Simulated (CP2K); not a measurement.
**SOF2 (thionyl fluoride) at r2SCAN/aug-cc-pVDZ**

Aim: the vertical ionisation energy of SOF2 (thionyl fluoride) at r2SCAN/aug-cc-pVDZ, from 2 runs. 

The calculation is run with CP2K 2026.2.

3 further runs of the same task are left out: 2 that didn't finish, 1 set aside as unsound or not needed.

**What is known from experiment.**

Rotational spectroscopy of the gas gives, in the A-reduction, $A = 8614.8$ MHz, $B = 8356.95$ MHz and $C = 4952.94$ MHz, as compiled in a reference work [4]. These constants include vibrational averaging, which usually leaves them a few tenths of a percent below those of the static equilibrium structure. That difference far exceeds the last digits quoted, so a calculation without vibrational corrections should not be judged by them.

The molecule is pyramidal, with sulfur at the apex. Compiled bond lengths are $141.2$ pm for S–O [1] and $1.585 \pm 0.005$ Å for S–F [2]. The F–S–O angle is $106.8^\circ$ [1] and the F–S–F angle $92.8 \pm 1^\circ$ [2]. A rigid molecule built from these four values, with the most abundant isotopes, reproduces the three rotational constants to roughly $0.1\,\%$. This shows that the figures are mutually consistent, but not that they are independent.

The total dipole moment is $1.63$ D, also a compiled value [3]. By symmetry it lies in the mirror plane that contains the S–O bond.

The F 1s binding energy depends most on an outside calibration. Gas-phase photoelectron spectroscopy with Mg K$\alpha$ radiation puts it at $693.6$ eV, on a scale where F 1s of CHF$_3$ lies at $694.4$ eV [5]. Any revision of that reference moves the value equally. A Hartree–Fock orbital energy omits the relaxation around the core hole and so overestimates the binding energy.

Sources

[1] a printed reference work, on bond angles and electron pair repulsion in molecules
[2] a printed reference work, on bond lengths and angles of inorganic molecules
[3] a printed reference work, on dielectric and dipole properties of inorganic substances
[4] a printed reference work, on rotational and centrifugal distortion constants of asymmetric rotors
[5] a printed reference work, on fluorine core-level binding energies from photoelectron spectroscopy

The runs below aren't set against these values.

## 1. The structure to begin with

SOF2: 4 atoms, total charge 0, spin state singlet. As SMILES, `O=S(F)F`. The coordinates come from a PBE0-D4/def2-TZVP relaxation.

Bond lengths: O1–S2 1.419 Å, S2–F3 1.588 Å, S2–F4 1.588 Å. Angles: O1–S2–F3 106.5°, O1–S2–F4 106.4°, F3–S2–F4 93.0°.

## 2. A single-point energy at r2SCAN/aug-cc-pVDZ

The input, job.inp:

```
&GLOBAL
 PROJECT job
 RUN_TYPE ENERGY
 PRINT_LEVEL MEDIUM
&END GLOBAL

&FORCE_EVAL
 METHOD QS
 &DFT
  BASIS_SET_FILE_NAME ./aug_cc_pvdz.basis
  POTENTIAL_FILE_NAME POTENTIAL
  CHARGE 0
  MULTIPLICITY 1
  # Quickstep
  &QS
   METHOD GAPW
   EPS_DEFAULT 1.0E-10
  &END QS
  &MGRID
   CUTOFF 280
   REL_CUTOFF 50
   NGRIDS 4
  &END MGRID
  # isolated system
  &POISSON
   PERIODIC NONE
   POISSON_SOLVER MULTIPOLE
  &END POISSON
  &SCF
   SCF_GUESS ATOMIC
   EPS_SCF 1.0E-06
   MAX_SCF 40
   &OT ON
    MINIMIZER DIIS
    PRECONDITIONER FULL_ALL
   &END OT
   &OUTER_SCF
    EPS_SCF 1.0E-06
    MAX_SCF 10
   &END OUTER_SCF
  &END SCF
  # functional
  &XC
   &XC_FUNCTIONAL
    &MGGA_X_R2SCAN
    &END MGGA_X_R2SCAN
    &MGGA_C_R2SCAN
    &END MGGA_C_R2SCAN
   &END XC_FUNCTIONAL
  &END XC
  &PRINT
   &MOMENTS
    PERIODIC F
    REFERENCE COM
    MAX_MOMENT 1
   &END MOMENTS
   &MO_CUBES
    NLUMO 3
    NHOMO -1
    WRITE_CUBE F
   &END MO_CUBES
   &LOWDIN ON
   &END LOWDIN
   &HIRSHFELD OFF
   &END HIRSHFELD
  &END PRINT
 &END DFT
 # structure
 &SUBSYS
  &CELL
   ABC [angstrom] 10.7 9.8 10.9
   PERIODIC NONE
  &END CELL
  &COORD
   O      0.932400     0.066600    -1.017800
   S     -0.151300    -0.426200    -0.245700
   F     -1.124400     0.804200     0.000400
   F      0.343300    -0.444600     1.263100
  &END COORD
  &TOPOLOGY
   &CENTER_COORDINATES
   &END CENTER_COORDINATES
  &END TOPOLOGY
  &KIND O
   BASIS_SET aug-cc-pVDZ
   POTENTIAL ALL
   LEBEDEV_GRID 194
   RADIAL_GRID 100
  &END KIND
  &KIND S
   BASIS_SET aug-cc-pVDZ
   POTENTIAL ALL
   LEBEDEV_GRID 194
   RADIAL_GRID 100
  &END KIND
  &KIND F
   BASIS_SET aug-cc-pVDZ
   POTENTIAL ALL
   LEBEDEV_GRID 194
   RADIAL_GRID 100
  &END KIND
 &END SUBSYS
&END FORCE_EVAL
```

Command:

```sh
$ OMP_NUM_THREADS=1 cp2k.psmp -i job.inp > job.out 2>&1
```

The program printed:

```text
CP2K| version string:                                       CP2K version 2026.2
 CP2K| Input file name                                                   job.inp

 GLOBAL| Basis set file name                                 ./aug_cc_pvdz.basis
 GLOBAL| Potential file name                                           POTENTIAL
 GLOBAL| Coordinate file name                                      __STD_INPUT__
 GLOBAL| Method name                                                        CP2K
 GLOBAL| Project name                                                        job
 GLOBAL| Run type                                                         ENERGY
 GLOBAL| FFT library                                                       FFTW3
 GLOBAL| Diagonalization library                                       ScaLAPACK
 GLOBAL| Global print level                                               MEDIUM
 GLOBAL| Total number of message passing processes                             1
 GLOBAL| Number of threads for this process                                    1
 GLOBAL| CPU model name                                                  UNKNOWN

 CELL| Volume [angstrom^3]:                                          1142.974000
 CELL| Vector a [angstrom]:      10.700     0.000     0.000   |a| =    10.700000
 CELL| Vector b [angstrom]:       0.000     9.800     0.000   |b| =     9.800000
 CELL| Vector c [angstrom]:       0.000     0.000    10.900   |c| =    10.900000
 CELL| Angle (b,c), alpha [degree]:                                    90.000000
 CELL| Angle (a,c), beta  [degree]:                                    90.000000
 CELL| Angle (a,b), gamma [degree]:                                    90.000000
 CELL| Numerically orthorhombic:                                             YES
 CELL| Periodicity                                                          NONE

 GENERATE|  Preliminary Number of Bonds generated:                             0
 GENERATE|  Achieved consistency in connectivity generation.

 PW_GRID| Information for grid number                                          1
 PW_GRID| Cutoff [a.u.]                                                     26.8
 PW_GRID| spherical cutoff:                                                   NO
 PW_GRID|   Bounds   1              0      49                Points:          50
 PW_GRID|   Bounds   2              0      49                Points:          50
 PW_GRID|   Bounds   3              0      49                Points:          50
 PW_GRID| Volume element (a.u.^3)  0.6171E-01     Volume (a.u.^3)      7713.1710
 PW_GRID| Grid span                                                    HALFSPACE

 DFT| Spin restricted Kohn-Sham (RKS) calculation                            RKS
 DFT| Multiplicity                                                             1
 DFT| Number of spin states                                                    1
 DFT| Charge                                                                   0
 DFT| Self-interaction correction (SIC)                                       NO
 DFT| Cutoffs: density                                              1.000000E-10
 DFT|          gradient                                             1.000000E-10
 DFT|          tau                                                  1.000000E-10
 DFT|          cutoff_smoothing_range                               0.000000E+00
 DFT| XC density smoothing                                                  NONE
 DFT| XC derivatives                                                          PW

 FUNCTIONAL| MGGA_X_R2SCAN:
 FUNCTIONAL| {scale=1.000, spin-unpolarized}
 FUNCTIONAL| MGGA_C_R2SCAN:
 FUNCTIONAL| {scale=1.000, spin-unpolarized}

 QS| Method:                                                                GAPW
 QS| Density plane wave grid type                        NON-SPHERICAL FULLSPACE
 QS| Number of grid levels:                                                    4
 QS| Density cutoff [a.u.]:                                                140.0
 QS| Multi grid cutoff [a.u.]: 1) grid level                               140.0
 QS|                           2) grid level                                46.7
 QS|                           3) grid level                                15.6
 QS|                           4) grid level                                 5.2
 QS| Grid level progression factor:                                          3.0
 QS| Relative density cutoff [a.u.]:                                        25.0
 QS| Interaction thresholds: eps_pgf_orb:                                1.0E-05
 QS|                         eps_filter_matrix:                          0.0E+00
 QS|                         eps_core_charge:                            1.0E-12
 QS|                         eps_rho_gspace:                             1.0E-10
 QS|                         eps_rho_rspace:                             1.0E-10
 QS|                         eps_gvg_rspace:                             1.0E-05
 QS|                         eps_ppl:                                    1.0E-02
 QS|                         eps_ppnl:                                   1.0E-07
 QS| GAPW|      One center basis from orbital basis primitives
 QS| GAPW|                   eps_fit:                                    1.0E-04
 QS| GAPW|                   eps_iso:                                    1.0E-12
 QS| GAPW|                   eps_svd:                                    1.0E-08
 QS| GAPW|                   eps_cpc:                                    1.0E-10
 QS| GAPW|   atom-r-grid: quadrature:                                     GC_LOG
 QS| GAPW|      atom-s-grid:  max l :                                          4
[... 193 lines left out ...]
  Decoupling Energy:                                               0.0011439974
[... 3 lines left out ...]
  Decoupling Energy:                                               0.0004449515
[... 3 lines left out ...]
  Decoupling Energy:                                               0.0003765980
[... 3 lines left out ...]
  Decoupling Energy:                                               0.0003019438
[... 3 lines left out ...]
  Decoupling Energy:                                               0.0002468845
[... 3 lines left out ...]
  Decoupling Energy:                                               0.0002300435
[... 3 lines left out ...]
  Decoupling Energy:                                               0.0002125066
[... 3 lines left out ...]
  Decoupling Energy:                                               0.0002041358
[... 3 lines left out ...]
  Decoupling Energy:                                               0.0002214504
[... 3 lines left out ...]
  Decoupling Energy:                                               0.0002271075
[... 3 lines left out ...]
  Decoupling Energy:                                               0.0002241176
[... 3 lines left out ...]
  Decoupling Energy:                                               0.0002283756
[... 3 lines left out ...]
  Decoupling Energy:                                               0.0002322940
[... 3 lines left out ...]
  Decoupling Energy:                                               0.0002329992
[... 3 lines left out ...]
  Decoupling Energy:                                               0.0002336162
[... 3 lines left out ...]
  Decoupling Energy:                                               0.0002342029
[... 3 lines left out ...]
  Decoupling Energy:                                               0.0002349046
[... 3 lines left out ...]
  Decoupling Energy:                                               0.0002352565
[... 3 lines left out ...]
  Decoupling Energy:                                               0.0002353880
[... 3 lines left out ...]
  Decoupling Energy:                                               0.0002353861
[... 15 lines left out ...]
  Core Hamiltonian energy:                                   -243.99411149047717
[... 1 line left out ...]
  Exchange-correlation energy:                                -15.71531303703366
[... 6 lines left out ...]
  outer SCF iter =    1 RMS gradient =   0.98E-05 energy =       -672.9592835746
[... 12 lines left out ...]
  Step     Update method      Time    Convergence         Total energy    Change
  ------------------------------------------------------------------------------
  Decoupling Energy:                                               0.0002353657
     1 OT DIIS     0.15E+00    3.2     0.00005386      -672.9592837818 -2.07E-07
  Decoupling Energy:                                               0.0002355855
     2 OT DIIS     0.15E+00    1.6     0.00002275      -672.9592842661 -4.84E-07
  Decoupling Energy:                                               0.0002355169
     3 OT DIIS     0.15E+00    1.6     0.00001586      -672.9592843975 -1.31E-07
  Decoupling Energy:                                               0.0002355612
     4 OT DIIS     0.15E+00    1.5     0.00000216      -672.9592843901  7.39E-09
  Decoupling Energy:                                               0.0002355789
     5 OT DIIS     0.15E+00    1.5     0.00000125      -672.9592843878  2.28E-09
  Decoupling Energy:                                               0.0002355682
     6 OT DIIS     0.15E+00    1.5     0.00000032      -672.9592843895 -1.67E-09

  *** SCF run converged in     6 steps ***

  Electronic density on regular grids:        -27.1226922753       14.8773077247
  Core density on regular grids:               42.0000000000        0.0000000000
  Hard and soft densities (Lebedev):          -76.5584683873      -61.6811631299
  Total Rho_soft + Rho1_hard - Rho1_soft      -41.9999975327
  Total charge density (r-space):               0.0000024673
  Total Rho_soft + Rho0_soft (g-space):         0.0000021913

  Overlap energy of the core charge distribution:               0.00000183903925
  Self energy of the core charge distribution:               -453.98039172630496
  Core Hamiltonian energy:                                   -243.99395994816661
  Hartree energy:                                              66.64048553134992
  Exchange-correlation energy:                                -15.71534774244376

  GAPW| Exc from hard and soft atomic rho1:                   -39.38767549849305
  GAPW| local Eh = 1 center integrals:                         13.47760315553384

  Total energy:                                              -672.95928438948545

  outer SCF iter =    2 RMS gradient =   0.32E-06 energy =       -672.9592843895
  outer SCF loop converged in   2 iterations or   46 steps

 !-----------------------------------------------------------------------------!
                     Mulliken Population Analysis

 #  Atom  Element  Kind  Atomic population                           Net charge
       1     O        1          8.589260                             -0.589260
       2     S        2         14.543200                              1.456800
       3     F        3          9.432426                             -0.432426
       4     F        3          9.435113                             -0.435113
 # Total charge                             42.000000                  0.000000

 !-----------------------------------------------------------------------------!

 LOWDIN POPULATION ANALYSIS

 #  Atom  Element  Kind  Atomic population                           Net charge
       1     O        1          8.620835                             -0.620835
       2     S        2         14.641143                              1.358857
       3     F        3          9.368806                             -0.368806
       4     F        3          9.369216                             -0.369216
 # Total charge                             42.000000                  0.000000

 ELECTRIC/MAGNETIC MOMENTS
  Reference Point [Bohr]             10.18663789      8.79321619     10.06376146
  Charges
    Electronic=    -42.00000000    Core=    42.00000000    Total=     0.00000000
  Dipoles are based on the traditional operator.
  Dipole moment [Debye]
    X= -0.1064495E+01 Y= -0.1184335E+01 Z=  0.5475049E-01  Total=      1.5933601

  Eigenvalues of the occupied subspace spin            1
 ---------------------------------------------
     -88.80943526    -24.57086052    -24.57061470    -19.02510218
      -8.08478781     -6.03234970     -6.03142571     -6.02258029
      -1.27093877     -1.21230748     -1.08164700     -0.69930177
      -0.57140445     -0.53107954     -0.50305008     -0.45422135
      -0.44202156     -0.41877179     -0.38273873     -0.35856384
      -0.31096253
 Fermi Energy [eV] :   -8.461721

  Using OT eigensolver for additional unoccupied orbitals spin            1
  Lowest Eigenvalues of the unoccupied subspace spin            1
 -----------------------------------------------------
 WARNING : did not converge in ot_eigensolver
 number of iterations          299  exceeded maximum
 current gradient / target gradient   2.6876607919838308E-004  /    1.0000000000000001E-005
      -0.07610323     -0.02913979      0.03292257

 HOMO - LUMO gap [eV] :    6.390846

 ENERGY| Total FORCE_EVAL ( QS ) energy [hartree]           -672.959284389485447

 MEMORY| Estimated peak process memory [MiB]                                 681

 -------------------------------------------------------------------------------
 ----                             MULTIGRID INFO                            ----
 -------------------------------------------------------------------------------
 count for grid        1:          87464          cutoff [a.u.]          140.00
 count for grid        2:           5474          cutoff [a.u.]           46.67
 count for grid        3:           3012          cutoff [a.u.]           15.56
 count for grid        4:            346          cutoff [a.u.]            5.19
 total gridlevel count  :          96296

 -------------------------------------------------------------------------------
 -                                                                             -
 -                                T I M I N G                                  -
 -                                                                             -
 -------------------------------------------------------------------------------
 SUBROUTINE                       CALLS  ASD         SELF TIME        TOTAL TIME
                                MAXIMUM       AVERAGE  MAXIMUM  AVERAGE  MAXIMUM
 CP2K                                 1  1.0    0.014    0.014   70.138   70.138
 qs_energies                          1  2.0    0.000    0.000   69.856   69.856
 scf_env_do_scf                       1  3.0    0.000    0.000   68.634   68.634
 scf_env_do_scf_inner_loop           46  4.0    0.003    0.003   65.858   65.858
 qs_ks_update_qs_env                 48  5.0    0.000    0.000   59.980   59.980
 rebuild_ks_matrix                   46  6.0    0.000    0.000   59.977   59.977
 qs_ks_build_kohn_sham_matrix        46  7.0    0.006    0.006   59.977   59.977
 qs_vxc_create                       46  8.0    0.001    0.001   31.170   31.170
 xc_vxc_pw_create                    46  9.0    0.272    0.272   31.169   31.169
 xc_rho_set_and_dset_create          46 10.0    0.181    0.181   24.108   24.108
 xc_functional_eval                 828 10.1    0.004    0.004   22.819   22.819
 libxc_lda_eval                     828 11.1   22.805   22.805   22.815   22.815
 fft_wrap_pw1pw2                   1252 10.0    0.018    0.018   21.460   21.460
 fft_wrap_pw1pw2_140                694 11.4    0.163    0.163   20.554   20.554
 calculate_vxc_atom                  46  8.0    1.080    1.080   16.369   16.369
 -------------------------------------------------------------------------------

 -------------------------------------------------------------------------------
```

Wall time 71 s (1 thread of Arm Neoverse V2, shared host); peak memory 0.67 GiB.

(Part 1 of 2 ends here.)
